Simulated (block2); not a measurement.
# DMRG/STO-3G run of NaBr (SMILES [Na][Br]), part 2 of 2

block2 0.5.4. Earlier steps stand in the parts before.

## Step 3: The doublet cation: a single-point energy at DMRG/STO-3G

Contents of integrals.py:

```python
from pyscf import ao2mo, cc, dft, gto, mcscf, mp, scf
from pyscf.tools import fcidump

geom = """
Na     1.067110    -0.379380     0.537360
Br    -1.067110     0.379380    -0.537360
"""
mol = gto.M(
    atom=geom,
    basis="sto-3g",
    charge=1,
    spin=1,
    verbose=3,
)
print("nao = %d" % (mol.nao))
mf = scf.ROHF(mol)
mf.conv_tol = 1e-10
mf.max_cycle = 200
mf.kernel()
if not mf.converged:
    mf = mf.newton().run(mf.mo_coeff, mf.mo_occ)
print(f"SCF energy = {mf.e_tot:.10f}")
ref = scf.UHF(mol).run(mf.make_rdm1(), conv_tol=1e-10)
pt = mp.MP2(ref, frozen=10).run()
mycc = cc.CCSD(ref, frozen=10)
mycc.max_cycle = 150
mycc.kernel()
print(f"MP2 total energy = {pt.e_tot:.10f}")
if mycc.converged:
    print(f"CCSD total energy = {mycc.e_tot:.10f}")
    print("CCSD(T) total energy = %.10f" % (mycc.e_tot + mycc.ccsd_t()))
ks = dft.UKS(mol, xc="camb3lyp").set(conv_tol=1e-9, verbose=3).run(mf.make_rdm1())
if ks.converged:
    print(f"E(CAM-B3LYP) = {ks.e_tot:.8f}")
ks = dft.UKS(mol, xc="r2scan").set(conv_tol=1e-9, verbose=3).run(mf.make_rdm1())
if ks.converged:
    print("E(r2SCAN) = %.8f" % (ks.e_tot))
ks = dft.UKS(mol, xc="bhandhlyp").set(conv_tol=1e-9, verbose=3).run(mf.make_rdm1())
if ks.converged:
    print("E(BHLYP) = %.8f" % (ks.e_tot))
ks = dft.UKS(mol, xc="hse06").set(conv_tol=1e-9, verbose=3).run(mf.make_rdm1())
if ks.converged:
    print("E(HSE06) = %.8f" % (ks.e_tot))
ks = dft.UKS(mol, xc="lda,vwn5").set(conv_tol=1e-9, verbose=3).run(mf.make_rdm1())
if ks.converged:
    print("E(SVWN5) = %.8f" % (ks.e_tot))
occ_no, mo = mcscf.addons.make_natural_orbitals(cc.CCSD(mf.to_uhf(), frozen=10).run())
mf.mo_coeff = mo
cas = mcscf.CASCI(mf, 17, 25)
h1, ecore = cas.get_h1eff()
fcidump.from_integrals("FCIDUMP", h1, cas.get_h2eff(), 17, 25, nuc=ecore, ms=1)
```

Contents of block.conf:

```
sym c1
orbitals FCIDUMP
nelec 25
spin 1
irrep 1
occ 2 2 2 2 2 2 2 2 2 2 2 2 1 0 0 0 0
cbias 0.2
schedule
0 75 1E-09 1E-04
4 150 1E-09 1E-04
6 300 1E-09 1E-05
9 300 1E-10 0.0
end
maxiter 15
sweep_tol 1E-06
fiedler
mem 2g
num_thrds 1
prefix ./tmp
outputlevel 2
onepdm
```

On the command line:

```sh
$ python integrals.py && block2main block.conf
```

What it wrote:

```text
$ python integrals.py
nao = 27
converged SCF energy = -2704.44776554907
SCF energy = -2704.4477655491
converged SCF energy = -2704.44792101445  <S^2> = 0.75037376  2S+1 = 2.0003737
E(UMP2) = -2704.48776235548  E_corr = -0.0398413410236556
E(SCS-UMP2) = -2704.48630502558  E_corr = -0.0383840111278099
E(UCCSD) = -2704.489051304449  E_corr = -0.04113028999696336
MP2 total energy = -2704.4877623555
CCSD total energy = -2704.4890513044
UCCSD(T) correction = -0.00168648777283499
CCSD(T) total energy = -2704.4907377922
converged SCF energy = -2706.17740943359  <S^2> = 0.75016332  2S+1 = 2.0001633
E(CAM-B3LYP) = -2706.17740943
converged SCF energy = -2706.18897138984  <S^2> = 0.75023217  2S+1 = 2.0002322
E(r2SCAN) = -2706.18897139
converged SCF energy = -2706.25345161365  <S^2> = 0.75020522  2S+1 = 2.0002052
E(BHLYP) = -2706.25345161
converged SCF energy = -2705.8179492088  <S^2> = 0.75017457  2S+1 = 2.0001746
E(HSE06) = -2705.81794921

WARN: HOMO -0.323083020329273 >= LUMO -0.354766604797877

WARN: HOMO -0.36742284999117 >= LUMO -0.366875352776726

WARN: HOMO -0.350530126957455 >= LUMO -0.362259249847927

WARN: HOMO -0.358826268238013 >= LUMO -0.36453347852403

WARN: HOMO -0.352565732666031 >= LUMO -0.36280817472348

WARN: HOMO -0.338686425776086 >= LUMO -0.35903140857844

SCF not converged.
SCF energy = -2701.49073041156 after 50 cycles  <S^2> = 0.75018619  2S+1 = 2.0001862
E(UCCSD) = -2704.489050364729  E_corr = -0.04128481565897053

$ block2main block.conf

********************************** INPUT START **********************************
sym                                                             c1
orbitals                                                   FCIDUMP
nelec                                                           25
spin                                                             1
irrep                                                            1
occ                              2 2 2 2 2 2 2 2 2 2 2 2 1 0 0 0 0
cbias                                                          0.2
maxiter                                                         15
sweep_tol                                                    1E-06
fiedler
mem                                                             2g
num_thrds                                                        1
prefix                                                       ./tmp
outputlevel                                                      2
onepdm
schedule                  Sweep   0-   3 : Mmps =    75 Noise =    0.0001 DavTol =     1e-09
                          Sweep   4-   5 : Mmps =   150 Noise =    0.0001 DavTol =     1e-09
                          Sweep   6-   8 : Mmps =   300 Noise =     1e-05 DavTol =     1e-09
                          Sweep   9-  14 : Mmps =   300 Noise =         0 DavTol =     1e-10
********************************** INPUT END   **********************************

SPIN ADAPTED - REAL DOMAIN - DOUBLE PREC
qc mpo type =  QCTypes.Conventional
 UseMainStack = 0 MinDiskUsage = 1 MinMemUsage = 0 IBuf = 0 OBuf = 0
 FPCompression: prec = 1.00e-16 chunk = 1024
 IMain = 0 B / 134 MB DMain = 0 B / 687 MB ISeco = 0 B / 57.2 MB DSeco = 0 B / 1.01 GB
 OpenMP = 1 TBB = 0 BLIS = 0 MKL = NONE  SeqType = Tasked AlignType = None MKLIntLen = 4
 THREADING = 2 layers : Global | Operator BatchedGEMM
 NUMBER : Global = 1 Operator = 1 Quanta = 0 MKL = 1
 COMPLEX = 1 SINGLE-PREC = 1 KSYMM = 0
using fiedler reorder =  [14 15 16 11 10 13  9  8  7  6  5 12  3  1  4  0  2]
read integral finished 0.024506443995051086
integral sym error =            0
MinMPOMemUsage =  False
MPS =  CCRRRRRRRRRRRRRRR 0 2 < N=25 S=1/2 PG=0 >
GS INIT MPS BOND DIMS =       1     3    10    35    80    84    88    88    88    86    87    81    87    86    56    15     4     1
pre-mpo memory usage =  156 MB
build mpo start ...
build mpo finished ... Tread = 0.000 Twrite = 0.000 T = 0.032
simpl mpo start ...
simpl mpo finished ... Tread = 0.000 Twrite = 0.000 T = 0.111
GS MPO BOND DIMS =      22    29    40    55    74    97   124   155   155   124    97    74    55    40    29    22     1
build 1pdm mpo 0.20784933003596961
build identity mpo 0.20959099102765322
memory usage =  190 MB
para mpo finished 0.21036897809244692
Environment initialization | Nsites =    17 | Center =     0
 INIT-R <-- Site =   14 ..  Bmem =   360 B Rmem =   360 B T = 0.00
 INIT-R <-- Site =   13 ..  Bmem = 4.07 KB Rmem = 4.07 KB T = 0.00
 INIT-R <-- Site =   12 ..  Bmem = 55.1 KB Rmem = 55.1 KB T = 0.00
 INIT-R <-- Site =   11 ..  Bmem =  824 KB Rmem =  315 KB T = 0.01
 INIT-R <-- Site =   10 ..  Bmem = 4.92 MB Rmem =  410 KB T = 0.03
 INIT-R <-- Site =    9 ..  Bmem = 6.31 MB Rmem =  616 KB T = 0.03
 INIT-R <-- Site =    8 ..  Bmem = 9.17 MB Rmem =  837 KB T = 0.04
 INIT-R <-- Site =    7 ..  Bmem = 12.2 MB Rmem = 2.41 MB T = 0.14
 INIT-R <-- Site =    6 ..  Bmem = 13.4 MB Rmem = 1.00 MB T = 0.05
 INIT-R <-- Site =    5 ..  Bmem = 9.87 MB Rmem =  851 KB T = 0.04
 INIT-R <-- Site =    4 ..  Bmem = 8.00 MB Rmem =  541 KB T = 0.03
 INIT-R <-- Site =    3 ..  Bmem = 5.09 MB Rmem =  422 KB T = 0.02
 INIT-R <-- Site =    2 ..  Bmem = 3.95 MB Rmem =  332 KB T = 0.02
 INIT-R <-- Site =    1 ..  Bmem = 2.87 MB Rmem =  135 KB T = 0.01
 INIT-R <-- Site =    0 ..  Bmem = 1.05 MB Rmem = 8.95 KB T = 0.01
Time init sweep =        0.439 | MaxBmem = 12.2 MB | MaxRmem = 2.41 MB
 | Tread = 0.000 | Twrite = 0.013 | Tfpread = 0.000 | Tfpwrite = 0.010 | data = 7.84 MB | cpsd = 5.98 MB | Tasync = 0.000

env init finished 0.6518140500411391

[... 4 lines left out ...]
 --> Site =    3-   4 .. Mmps =   75 Ndav =  14 E =  -2703.1540256520 Error = 5.45e-10 FLOPS = 2.53e+09 Tdav = 0.20 T = 0.24
[... 5 lines left out ...]
 --> Site =    9-  10 .. Mmps =   75 Ndav =   8 E =  -2704.4867003822 Error = 1.80e-13 FLOPS = 8.79e+08 Tdav = 0.06 T = 0.12
[... 5 lines left out ...]
 --> Site =   15-  16 .. Mmps =   15 Ndav =   1 E =  -2704.4902318313 Error = 2.86e-18 FLOPS = 3.48e+08 Tdav = 0.00 T = 0.00
[... 14 lines left out ...]
 <-- Site =   10-  11 .. Mmps =   75 Ndav =   3 E =  -2704.4902319014 Error = 9.86e-13 FLOPS = 2.60e+09 Tdav = 0.04 T = 0.08
[... 5 lines left out ...]
 <-- Site =    4-   5 .. Mmps =   75 Ndav =   7 E =  -2704.4905674645 Error = 2.01e-07 FLOPS = 3.29e+09 Tdav = 0.34 T = 0.42
[... 14 lines left out ...]
 --> Site =    1-   2 .. Mmps =   10 Ndav =   1 E =  -2704.4905805873 Error = 0.00e+00 FLOPS = 1.03e+09 Tdav = 0.00 T = 0.01
[... 5 lines left out ...]
 --> Site =    7-   8 .. Mmps =   75 Ndav =   4 E =  -2704.4905897019 Error = 6.11e-09 FLOPS = 3.12e+09 Tdav = 0.17 T = 0.25
[... 5 lines left out ...]
 --> Site =   13-  14 .. Mmps =   62 Ndav =   1 E =  -2704.4905897111 Error = 2.90e-15 FLOPS = 1.03e+09 Tdav = 0.00 T = 0.01
[... 14 lines left out ...]
 <-- Site =   12-  13 .. Mmps =   21 Ndav =   1 E =  -2704.4905897111 Error = 0.00e+00 FLOPS = 1.29e+09 Tdav = 0.00 T = 0.01
[... 5 lines left out ...]
 <-- Site =    6-   7 .. Mmps =   75 Ndav =   4 E =  -2704.4905898819 Error = 4.38e-08 FLOPS = 3.33e+09 Tdav = 0.14 T = 0.22
[... 5 lines left out ...]
 <-- Site =    0-   1 .. Mmps =   18 Ndav =   1 E =  -2704.4905809313 Error = 2.87e-15 FLOPS = 8.11e+08 Tdav = 0.00 T = 0.01
[... 14 lines left out ...]
 --> Site =    5-   6 .. Mmps =  150 Ndav =   5 E =  -2704.4905930016 Error = 5.14e-08 FLOPS = 3.63e+09 Tdav = 0.66 T = 0.80
[... 5 lines left out ...]
 --> Site =   11-  12 .. Mmps =  150 Ndav =   1 E =  -2704.4905933763 Error = 4.23e-12 FLOPS = 2.46e+09 Tdav = 0.01 T = 0.09
[... 14 lines left out ...]
 <-- Site =   14-  15 .. Mmps =    9 Ndav =   1 E =  -2704.4905933763 Error = 1.49e-16 FLOPS = 9.77e+08 Tdav = 0.00 T = 0.01
[... 5 lines left out ...]
 <-- Site =    8-   9 .. Mmps =  150 Ndav =   2 E =  -2704.4905933765 Error = 1.86e-11 FLOPS = 3.68e+09 Tdav = 0.39 T = 0.64
[... 5 lines left out ...]
 <-- Site =    2-   3 .. Mmps =  150 Ndav =   3 E =  -2704.4905928586 Error = 7.67e-08 FLOPS = 2.25e+09 Tdav = 0.03 T = 0.08
[... 14 lines left out ...]
 --> Site =    3-   4 .. Mmps =  126 Ndav =   4 E =  -2704.4905933588 Error = 0.00e+00 FLOPS = 3.14e+09 Tdav = 0.17 T = 0.22
[... 5 lines left out ...]
 --> Site =    9-  10 .. Mmps =  237 Ndav =   1 E =  -2704.4905937786 Error = 3.34e-13 FLOPS = 3.74e+09 Tdav = 0.37 T = 1.18
[... 5 lines left out ...]
 --> Site =   15-  16 .. Mmps =   15 Ndav =   1 E =  -2704.4905937786 Error = 2.03e-15 FLOPS = 5.43e+08 Tdav = 0.00 T = 0.01
[... 14 lines left out ...]
 <-- Site =   10-  11 .. Mmps =   93 Ndav =   1 E =  -2704.4905937786 Error = 9.92e-14 FLOPS = 3.37e+09 Tdav = 0.10 T = 0.20
[... 5 lines left out ...]
 <-- Site =    4-   5 .. Mmps =  300 Ndav =   2 E =  -2704.4905937802 Error = 5.45e-10 FLOPS = 3.96e+09 Tdav = 1.49 T = 2.51
[... 14 lines left out ...]
 --> Site =    1-   2 .. Mmps =   10 Ndav =   1 E =  -2704.4905937771 Error = 0.00e+00 FLOPS = 1.42e+09 Tdav = 0.01 T = 0.04
[... 5 lines left out ...]
 --> Site =    7-   8 .. Mmps =  300 Ndav =   1 E =  -2704.4905937804 Error = 8.84e-12 FLOPS = 4.10e+09 Tdav = 1.52 T = 2.51
[... 5 lines left out ...]
 --> Site =   13-  14 .. Mmps =   93 Ndav =   1 E =  -2704.4905937803 Error = 4.77e-14 FLOPS = 1.37e+09 Tdav = 0.00 T = 0.05
[... 14 lines left out ...]
 <-- Site =   12-  13 .. Mmps =   28 Ndav =   2 E =  -2704.4905937804 Error = 1.76e-14 FLOPS = 2.12e+09 Tdav = 0.02 T = 0.05
[... 5 lines left out ...]
 <-- Site =    6-   7 .. Mmps =  300 Ndav =   2 E =  -2704.4905937809 Error = 7.51e-12 FLOPS = 4.18e+09 Tdav = 3.10 T = 3.41
 <-- Site =    5-   6 .. Mmps =  300 Ndav =   4 E =  -2704.4905937873 Error = 5.81e-10 FLOPS = 4.19e+09 Tdav = 9.15 T = 9.56
 <-- Site =    4-   5 .. Mmps =  300 Ndav =   2 E =  -2704.4905937830 Error = 8.28e-11 FLOPS = 3.97e+09 Tdav = 1.45 T = 1.80
 <-- Site =    3-   4 .. Mmps =  210 Ndav =   1 E =  -2704.4905937823 Error = 6.29e-18 FLOPS = 3.08e+09 Tdav = 0.16 T = 0.40
 <-- Site =    2-   3 .. Mmps =   56 Ndav =   1 E =  -2704.4905937823 Error = 8.32e-18 FLOPS = 2.16e+09 Tdav = 0.02 T = 0.13
 <-- Site =    1-   2 .. Mmps =   15 Ndav =   1 E =  -2704.4905937823 Error = 1.43e-16 FLOPS = 9.45e+08 Tdav = 0.00 T = 0.02
 <-- Site =    0-   1 .. Mmps =    4 Ndav =   1 E =  -2704.4905937823 Error = 8.69e-19 FLOPS = 9.52e+07 Tdav = 0.00 T = 0.01
[... 8 lines left out ...]
Final canonical form =  CRRRRRRRRRRRRRRRR 0
DMRG Energy = -2704.490593787309081
npdm string = ['(C+D)0']

Build NPDM MPO | Nsites =    17 | Nmaxops =  2 | SymbolFree = T | Cutoff = 0.00e+00
 Site =     0 /    17 .. L =        4 R =        1 M =            0 Tmid = 0.000 T = 0.000
 Site =     1 /    17 .. L =        4 R =       33 M =           33 Tmid = 0.000 T = 0.000
 Site =     2 /    17 .. L =        4 R =       31 M =           31 Tmid = 0.000 T = 0.000
 Site =     3 /    17 .. L =        4 R =       29 M =           29 Tmid = 0.000 T = 0.000
 Site =     4 /    17 .. L =        4 R =       27 M =           27 Tmid = 0.000 T = 0.000
 Site =     5 /    17 .. L =        4 R =       25 M =           25 Tmid = 0.000 T = 0.000
 Site =     6 /    17 .. L =        4 R =       23 M =           23 Tmid = 0.000 T = 0.000
 Site =     7 /    17 .. L =        4 R =       21 M =           21 Tmid = 0.000 T = 0.000
 Site =     8 /    17 .. L =        4 R =       19 M =           19 Tmid = 0.000 T = 0.000
 Site =     9 /    17 .. L =        4 R =       17 M =           17 Tmid = 0.000 T = 0.000
 Site =    10 /    17 .. L =        4 R =       15 M =           15 Tmid = 0.000 T = 0.000
 Site =    11 /    17 .. L =        4 R =       13 M =           13 Tmid = 0.000 T = 0.000
 Site =    12 /    17 .. L =        4 R =       11 M =           11 Tmid = 0.000 T = 0.000
 Site =    13 /    17 .. L =        4 R =        9 M =            9 Tmid = 0.000 T = 0.000
 Site =    14 /    17 .. L =        4 R =        7 M =            7 Tmid = 0.000 T = 0.000
 Site =    15 /    17 .. L =        4 R =        5 M =            5 Tmid = 0.000 T = 0.000
 Site =    16 /    17 .. L =        1 R =        4 M =            4 Tmid = 0.000 T = 0.000
Ttotal =      0.001

Environment initialization | Nsites =    17 | Center =     0
 INIT-R <-- Site =   14 ..  Bmem =    80 B Rmem =    80 B T = 0.00
 INIT-R <-- Site =   13 ..  Bmem =    80 B Rmem =   440 B T = 0.00
 INIT-R <-- Site =   12 ..  Bmem =   440 B Rmem = 2.71 KB T = 0.00
 INIT-R <-- Site =   11 ..  Bmem = 2.71 KB Rmem = 12.1 KB T = 0.00
 INIT-R <-- Site =   10 ..  Bmem = 12.1 KB Rmem = 28.1 KB T = 0.00
 INIT-R <-- Site =    9 ..  Bmem = 28.1 KB Rmem =  101 KB T = 0.00
 INIT-R <-- Site =    8 ..  Bmem =  101 KB Rmem =  306 KB T = 0.00
 INIT-R <-- Site =    7 ..  Bmem =  306 KB Rmem =  673 KB T = 0.01
 INIT-R <-- Site =    6 ..  Bmem =  673 KB Rmem = 1.69 MB T = 0.02
 INIT-R <-- Site =    5 ..  Bmem = 1.69 MB Rmem = 2.45 MB T = 0.04
 INIT-R <-- Site =    4 ..  Bmem = 2.45 MB Rmem = 2.56 MB T = 0.06
 INIT-R <-- Site =    3 ..  Bmem = 2.56 MB Rmem = 2.50 MB T = 0.06
 INIT-R <-- Site =    2 ..  Bmem = 2.50 MB Rmem = 1.23 MB T = 0.04
 INIT-R <-- Site =    1 ..  Bmem = 1.23 MB Rmem =  113 KB T = 0.01
 INIT-R <-- Site =    0 ..  Bmem =  113 KB Rmem = 10.6 KB T = 0.00
Time init sweep =        0.242 | MaxBmem = 2.56 MB | MaxRmem = 2.50 MB
 | Tread = 0.000 | Twrite = 0.017 | Tfpread = 0.000 | Tfpwrite = 0.015 | data = 11.7 MB | cpsd = 8.50 MB | Tasync = 0.000

Expectation | Direction =  forward | BRA bond dimension =  300 | KET bond dimension =  300
 --> Site =    0-   1 .. Nterms =           33 Error =  0.000000000000/ 0.000000000000 FLOPS = 4.33e+07 Tmult = 0.00 T = 0.00
 --> Site =    1-   2 .. Nterms =           31 Error =  0.000000000000/ 0.000000000000 FLOPS = 6.60e+08 Tmult = 0.00 T = 0.00
 --> Site =    2-   3 .. Nterms =           29 Error =  0.000000000000/ 0.000000000000 FLOPS = 2.09e+09 Tmult = 0.00 T = 0.01
 --> Site =    3-   4 .. Nterms =           27 Error =  0.000000000000/ 0.000000000000 FLOPS = 2.71e+09 Tmult = 0.01 T = 0.03
 --> Site =    4-   5 .. Nterms =           25 Error =  0.000000000000/ 0.000000000000 FLOPS = 3.96e+09 Tmult = 0.02 T = 0.04
 --> Site =    5-   6 .. Nterms =           23 Error =  0.000000000061/ 0.000000000000 FLOPS = 4.22e+09 Tmult = 0.05 T = 0.09
 --> Site =    6-   7 .. Nterms =           21 Error =  0.000000000016/ 0.000000000000 FLOPS = 4.30e+09 Tmult = 0.03 T = 0.08
 --> Site =    7-   8 .. Nterms =           19 Error =  0.000000000000/ 0.000000000000 FLOPS = 4.19e+09 Tmult = 0.02 T = 0.06
 --> Site =    8-   9 .. Nterms =           17 Error =  0.000000000000/ 0.000000000000 FLOPS = 4.15e+09 Tmult = 0.01 T = 0.05
 --> Site =    9-  10 .. Nterms =           15 Error =  0.000000000000/ 0.000000000000 FLOPS = 3.74e+09 Tmult = 0.01 T = 0.04
 --> Site =   10-  11 .. Nterms =           13 Error =  0.000000000000/ 0.000000000000 FLOPS = 3.35e+09 Tmult = 0.00 T = 0.03
 --> Site =   11-  12 .. Nterms =           11 Error =  0.000000000000/ 0.000000000000 FLOPS = 2.43e+09 Tmult = 0.00 T = 0.02
 --> Site =   12-  13 .. Nterms =            9 Error =  0.000000000000/ 0.000000000000 FLOPS = 1.24e+09 Tmult = 0.00 T = 0.01
 --> Site =   13-  14 .. Nterms =            7 Error =  0.000000000000/ 0.000000000000 FLOPS = 5.23e+08 Tmult = 0.00 T = 0.00
 --> Site =   14-  15 .. Nterms =            5 Error =  0.000000000000/ 0.000000000000 FLOPS = 1.85e+08 Tmult = 0.00 T = 0.00
 --> Site =   15-  16 .. Nterms =            4 Error =  0.000000000000/ 0.000000000000 FLOPS = 2.70e+07 Tmult = 0.00 T = 0.00
Time elapsed =      0.462
Time sweep =        0.462 | 605 MFLOP/SWP
 | Dmem = 3.80 MB (32%) | Imem = 22.3 KB (93%) | Hmem = 36.0 MB | Wmem = 1.24 MB | MaxBmem = 423 KB | MaxRmem = 439 KB
 | Tread = 0.017 | Twrite = 0.006 | Tfpread = 0.016 | Tfpwrite = 0.004 | data = 2.78 MB | cpsd = 1.80 MB | Tasync = 0.000
 | Trot = 0.047 | Tctr = 0.000 | Tint = 0.000 | Tmid = 0.000 | Tdctr = 0.000 | Tdiag = 0.003 | Tinfo = 0.005
 | Teff = 0.079 | Texpt = 0.158 | Tblk = 0.394 | Tmve = 0.067

NPDM Sorting | Nsites =    17 | Nmaxops =  2 | DotSite = 2 | SymbolFree = T | Compressed = T | LowMem = F | Mem = 2.26 KB
 Site =     0 ..  T = 0.000
 Site =     1 ..  T = 0.000
 Site =     2 ..  T = 0.000
 Site =     3 ..  T = 0.000
 Site =     4 ..  T = 0.000
 Site =     5 ..  T = 0.000
 Site =     6 ..  T = 0.000
 Site =     7 ..  T = 0.000
 Site =     8 ..  T = 0.000
 Site =     9 ..  T = 0.000
 Site =    10 ..  T = 0.000
 Site =    11 ..  T = 0.000
 Site =    12 ..  T = 0.000
 Site =    13 ..  T = 0.000
 Site =    14 ..  T = 0.000
 Site =    15 ..  T = 0.000
Ttotal =      0.001

DMRG OCC =   2.000 2.000 2.000 2.000 2.000 2.000 2.000 1.999 1.997 1.994 1.994 1.994 1.000 0.006 0.006 0.006 0.003
```

It took 1.9 min on 1 thread of Arm Neoverse V1, shared host; peak memory 0.47 GiB.

## Step 4: Outcome

The summary covers parts 1 to 2.

Level: DMRG/STO-3G, 10 core orbitals frozen.

| quantity | value |
| --- | --- |
| run 1, DMRG/STO-3G: total energy | -2704.62497 Eh |
| run 1, DMRG/STO-3G: T1 diagnostic of the CCSD step | 0.005 |
| doublet cation: total energy | -2704.49059 Eh |
| vertical ionisation energy (to the doublet cation) | 3.657 eV |

What this shows: The vertical ionisation energy comes to 3.66 eV (353 kJ/mol). In a minimal basis such a difference can be off by several eV, whatever the method.
